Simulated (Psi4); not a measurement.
# C4H12Si (SMILES C[Si](C)(C)C): a chain of runs

Aim: a structure relaxation (singlet C4H12Si, PBE0/def2-SVP), then the energy (doublet C4H12Si+, UPBE0/def2-SVP) of C4H12Si. 

The results are computed with Psi4 1.11.

**What is known from experiment.**

Tetramethylsilane, $\mathrm{Si(CH_3)_4}$: measured properties of the free molecule

Gas electron diffraction gives an Si–C bond length of $1.875\ \text{Å}$ [3], a compiled value. The compiled C–H bond dissociation enthalpy, for loss of H to form $\mathrm{(CH_3)_3SiCH_2}$, is $415.1 \pm 4.2\ \mathrm{kJ\,mol^{-1}}$ at $298\ \mathrm{K}$ [1]. Zero-point energy lowers it by some $30$–$40\ \mathrm{kJ\,mol^{-1}}$ relative to a difference of bare electronic energies, far more than the quoted uncertainty.

Photoelectron spectroscopy of the gas places the Si 2p level at a binding energy of $105.8\ \mathrm{eV}$ [4]. The geminal H–H coupling within a methyl group, from $^1\mathrm{H}$ NMR, is $^2J = -14.1\ \mathrm{Hz}$ [5]; it was probably measured in the liquid rather than the gas and, since the protons are equivalent, likely derived from an H–D coupling.

Photoionisation gives an appearance energy of $13.81 \pm 0.02\ \mathrm{eV}$ for $\mathrm{CH_5Si^+}$ formed with $\mathrm{C_2H_4}$ and $\mathrm{CH_3}$, approximately corrected for hot bands [2]. Because this fragmentation requires rearrangement, the figure is best treated as an upper limit to the reaction enthalpy.

Compiled activation energies for hydrogen abstraction come from Arrhenius fits to gas kinetics, and are not barrier heights on the potential surface. They are $7.2\ \mathrm{kcal\,mol^{-1}}$ for attack by $\mathrm{CF_3}$ and $11.4\ \mathrm{kcal\,mol^{-1}}$ for $\mathrm{C_2H_5}$ [6]. The value for $\mathrm{CH_3}$, $11.0\ \mathrm{kcal\,mol^{-1}}$, is an older determination, and others in the same compilation are lower, near $10\ \mathrm{kcal\,mol^{-1}}$ [6]; it is therefore doubtful.

Sources

[1] a printed reference work, on bond dissociation energies of polyatomic molecules
[2] a printed reference work, on ionization and appearance potentials of silicon compounds
[3] a printed reference work, on gas-phase molecular structures of organic and organometallic molecules
[4] a printed reference work, on core-level binding energies from photoelectron spectroscopy
[5] a printed reference work, on proton NMR spin systems and coupling constants
[6] a printed reference work, on gas-phase hydrogen abstraction by radicals from silanes

This is context; the session makes no direct comparison.

## Step 1: Starting point

C4H12Si: 17 atoms, total charge 0, spin state singlet. As SMILES, `C[Si](C)(C)C`. The shape is that of a PBE0-D4/def2-TZVP optimisation. The run starts from this shape.

Bond lengths: C1–Si2 1.876 Å, Si2–C3 1.876 Å, Si2–C4 1.876 Å, Si2–C5 1.876 Å, C1–H6 1.093 Å, C1–H7 1.093 Å, C1–H8 1.093 Å, C3–H9 1.093 Å, C3–H10 1.093 Å, C3–H11 1.093 Å, C4–H12 1.093 Å, C4–H13 1.093 Å, C4–H14 1.093 Å, C5–H15 1.093 Å, C5–H16 1.093 Å, C5–H17 1.093 Å. Some angles: C1–Si2–C3 109.5°, C1–Si2–C4 109.5°, C1–Si2–C5 109.5°, C3–Si2–C4 109.5°, C3–Si2–C5 109.5°, C4–Si2–C5 109.5°, Si2–C1–H6 111.2°, Si2–C1–H7 111.2°, Si2–C1–H8 111.2°, Si2–C3–H9 111.2°.

## Step 2: A geometry optimisation at PBE0/def2-SVP (density fitting) (run 1)

The input, c4h12si.dat:

```
memory 1600 MB

molecule {
  0 1
  C     -0.369270     0.858680    -1.626320
  Si    -0.000040     0.000030     0.000050
  C      1.621840     0.640630     0.691330
  C      0.128820    -1.849550    -0.284830
  C     -1.381400     0.350260     1.219860
  H     -0.449460     1.940930    -1.492250
  H     -1.311550     0.505580    -2.054230
  H      0.420030     0.671710    -2.359630
  H      1.865720     0.155310     1.640370
  H      1.576460     1.718340     0.870620
  H      2.447590     0.452770    -0.000420
  H      0.343320    -2.378710     0.647710
  H      0.928170    -2.085290    -0.992750
  H     -0.803640    -2.252680    -0.689400
  H     -2.341810    -0.012860     0.843790
  H     -1.193700    -0.138250     2.179960
  H     -1.481050     1.423130     1.406160
  units angstrom
  symmetry c1
}

set {
  reference rks
}

result, w = optimize("pbe0/def2-SVP", return_wfn=True)
print_variables()
```

Command:

```console
$ psi4 -n 1 c4h12si.dat c4h12si.out
```

c4h12si.out:

```text
[...]
  Running in c1 symmetry.
[...]
  Nuclear repulsion =  246.395848337024916
[...]
  Multiplicity = 1
[...]
  Nalpha       = 25
  Nbeta        = 25
[...]
    Number of basis functions: 134
[...]
   @DF-RKS iter   1:  -448.03752940211757   -1.96842e-01   8.06870e-03 DIIS/ADIIS
[...]
   @DF-RKS iter   7:  -448.65691280375484   -4.26326e-12   1.74218e-09 DIIS
[...]
    Orbital Energies [Eh]
    ---------------------
    Doubly Occupied:
       1A    -66.214250     2A    -10.208003     3A    -10.207994
       4A    -10.207985     5A    -10.207942     6A     -5.304881
       7A     -3.642031     8A     -3.642030     9A     -3.642029
      10A     -0.730258    11A     -0.683858    12A     -0.683854
      13A     -0.683846    14A     -0.466570    15A     -0.420819
      16A     -0.420817    17A     -0.420811    18A     -0.404245
      19A     -0.404238    20A     -0.385554    21A     -0.385550
      22A     -0.385544    23A     -0.304143    24A     -0.304134
      25A     -0.304122
[...]
  @DF-RKS Final Energy:  -448.65691280375484
   => Energetics <=
    Nuclear Repulsion Energy =            244.9010904539993305
    One-Electron Energy =               -1100.5741741457864009
    Two-Electron Energy =                 442.4489816632391808
    DFT Exchange-Correlation Energy =     -35.4328107752069670
    Empirical Dispersion Energy =           0.0000000000000000
    VV10 Nonlocal Energy =                  0.0000000000000000
    Total Energy =                       -448.6569128037548353
[...]
 Multipole Moments:
 ------------------------------------------------------------------------------------
     Multipole            Electronic (a.u.)      Nuclear  (a.u.)        Total (a.u.)
 ------------------------------------------------------------------------------------
 L = 1.  Multiply by 2.5417464519 to convert [e a0] to [Debye]
 Dipole X            :         -0.0003988            0.0003144           -0.0000845
 Dipole Y            :         -0.0002458            0.0001711           -0.0000747
 Dipole Z            :         -0.0002054            0.0000608           -0.0001446
 Magnitude           :                                                    0.0001833
[...]
  -Total Gradient:
     Atom            X                  Y                   Z
    ------   -----------------  -----------------  -----------------
       1        0.000045078503    -0.000050375355     0.000100396687
       2       -0.000000483090    -0.000002966029    -0.000001892669
       3       -0.000128311534    -0.000046242491    -0.000012605300
       4        0.000004554318     0.000130185633     0.000047539233
       5        0.000110277880    -0.000017490576    -0.000092195061
       6       -0.000007564877     0.000132305355     0.000037647312
       7       -0.000120359150    -0.000058939482    -0.000034952666
       8        0.000106235255    -0.000035889837    -0.000075077923
       9        0.000008649003    -0.000071144893     0.000111513461
      10       -0.000034073231     0.000134303412     0.000012296080
      11        0.000083374789    -0.000033110768    -0.000106900865
      12        0.000026997470    -0.000046071013     0.000125718424
[...]
    Final optimized geometry and variables:
    Molecular point group: c1
    Full point group: C1
    Geometry (in Angstrom), charge = 0, multiplicity = 1:
    C           -0.371373243622     0.863644747651    -1.635251248690
    SI          -0.000042892320    -0.000020435203    -0.000027632200
    C            1.630714176372     0.643992099107     0.695142709151
    C            0.129639775282    -1.859809887728    -0.286369928799
    C           -1.388908956608     0.352205319979     1.226537389900
    H           -0.452762791295     1.954484628692    -1.500473465367
    H           -1.320855338682     0.507877829887    -2.067254186991
    H            0.424049670647     0.676016064586    -2.374712847466
    H            1.876521670771     0.155802418147     1.652193045968
    H            1.585885875921     1.730401733722     0.875183169581
    H            2.463555700445     0.454060223028    -0.001286870919
[...]
```

The script printed:

```text
Optimizer: Optimization complete!
```

Run time: 55 s. Hardware: 1 thread of Intel Xeon Platinum 8259CL at 2.50GHz (Skylake/Cascade Lake), shared host; peak memory 1.4 GiB.

After the run. Bond lengths: C1–Si2 1.886 Å, Si2–C3 1.886 Å, Si2–C4 1.886 Å, Si2–C5 1.886 Å, C1–H6 1.102 Å, C1–H7 1.102 Å, C1–H8 1.102 Å, C3–H9 1.102 Å, C3–H10 1.102 Å, C3–H11 1.102 Å, C4–H12 1.102 Å, C4–H13 1.102 Å, C4–H14 1.102 Å, C5–H15 1.102 Å, C5–H16 1.102 Å, C5–H17 1.102 Å. Some angles: C1–Si2–C3 109.5°, C1–Si2–C4 109.5°, C1–Si2–C5 109.5°, C3–Si2–C4 109.5°, C3–Si2–C5 109.5°, C4–Si2–C5 109.5°, Si2–C1–H6 111.2°, Si2–C1–H7 111.2°, Si2–C1–H8 111.2°, Si2–C3–H9 111.2°.

## Step 3: The doublet cation: a single-point energy at UPBE0/def2-SVP (density fitting) (run 2)

The input, calc.py:

```python
import psi4

psi4.set_memory(1600000000)
psi4.set_num_threads(1)
psi4.set_output_file('psi4.out', False)

geom = psi4.geometry("""
1 2
C
Si 1 1.886203
C 2 1.886102 1 109.47532
C 2 1.886168 3 109.46212 1 120.00236
C 2 1.886126 3 109.46414 4 120.00147
H 1 1.102144 2 111.20536 3 -59.978
H 1 1.10214 6 107.68598 2 122.06137
H 1 1.102137 7 107.68646 6 -115.87532
H 3 1.102133 2 111.2013 5 60.09441
H 3 1.102139 9 107.68885 2 122.06177
H 3 1.10214 9 107.68838 10 115.87713
H 4 1.102132 2 111.20459 3 60.02576
H 4 1.102139 12 107.68725 2 122.05996
H 4 1.102141 12 107.68817 13 115.87357
H 5 1.102143 2 111.20192 3 -179.97793
H 5 1.102132 15 107.68742 2 -122.06633
H 5 1.102129 16 107.68819 15 115.87469
symmetry c1
""")

psi4.set_options({
    'basis': 'def2-SVP',
    'reference': 'uks',
})

E = psi4.energy('pbe0')
print(f'pbe0 energy: {E:.10f} Eh')
```

Command:

```console
$ python calc.py
```

psi4.out:

```text
[...]
  Running in c1 symmetry.
[...]
  Nuclear repulsion =  244.901080308252432
[...]
  Multiplicity = 2
[...]
  Nalpha       = 25
  Nbeta        = 24
[...]
    Number of basis functions: 134
[...]
   @DF-UKS iter   1:  -447.86610165088973   -8.91858e-02   6.67850e-03 ADIIS/DIIS
[...]
   @DF-UKS iter  12:  -448.28392081530853   -1.60084e-07   9.08115e-07 DIIS
[...]
   @S^2 Observed:                7.554530441E-01
[...]
    Orbital Energies [Eh]
    ---------------------
    Alpha Occupied:
       1A    -66.458127     2A    -10.423194     3A    -10.423154
       4A    -10.423124     5A    -10.423064     6A     -5.548346
       7A     -3.889320     8A     -3.883871     9A     -3.883870
      10A     -0.948444    11A     -0.894367    12A     -0.893416
      13A     -0.893409    14A     -0.687894    15A     -0.625855
      16A     -0.625846    17A     -0.623819    18A     -0.606463
      19A     -0.605317    20A     -0.586996    21A     -0.585620
      22A     -0.585610    23A     -0.532499    24A     -0.527057
      25A     -0.527048
    Alpha Virtual:
[...]
  @DF-UKS Final Energy:  -448.28392081530853
   => Energetics <=
    Nuclear Repulsion Energy =            244.9010803082524319
    One-Electron Energy =               -1089.8512649121553295
    Two-Electron Energy =                 431.8403160572714796
    DFT Exchange-Correlation Energy =     -35.1740522686771158
    Empirical Dispersion Energy =           0.0000000000000000
    VV10 Nonlocal Energy =                  0.0000000000000000
    Total Energy =                       -448.2839208153085337
[...]
 Multipole Moments:
 ------------------------------------------------------------------------------------
     Multipole            Electronic (a.u.)      Nuclear  (a.u.)        Total (a.u.)
 ------------------------------------------------------------------------------------
 L = 1.  Multiply by 2.5417464519 to convert [e a0] to [Debye]
 Dipole X            :         -0.0001096           -0.0000041           -0.0001137
 Dipole Y            :         -0.0001973           -0.0003606           -0.0005580
 Dipole Z            :          0.0006094            0.0000358            0.0006452
 Magnitude           :                                                    0.0008605
[...]
```

Standard output:

```text
pbe0 energy: -448.2839208153 Eh
```

Run time: 37 s. Hardware: 1 thread of Intel Xeon Platinum 8259CL at 2.50GHz (Skylake/Cascade Lake), shared host; peak memory 1.4 GiB.

## Step 4: Summary of results

| quantity | value |
| --- | --- |
| run 1, PBE0/def2-SVP: total energy at the end | -448.65691 Eh |
| run 1, PBE0/def2-SVP: dipole moment | 0.00 D |
| run 1, PBE0/def2-SVP: HOMO energy | -8.28 eV |
| run 1, PBE0/def2-SVP: LUMO energy | 1.47 eV |
| run 1, PBE0/def2-SVP: HOMO–LUMO gap | 9.74 eV |
| doublet cation: total energy | -448.28392 Eh |
| doublet cation: HOMO energy (highest over α and β) | -13.65 eV |
| doublet cation: LUMO energy (lowest over α and β) | -12.03 eV |
| doublet cation: ⟨S²⟩ | 0.755 |

In words: The optimisation (run 1, PBE0/def2-SVP) took 2 steps and changed the energy by -0.019 eV.
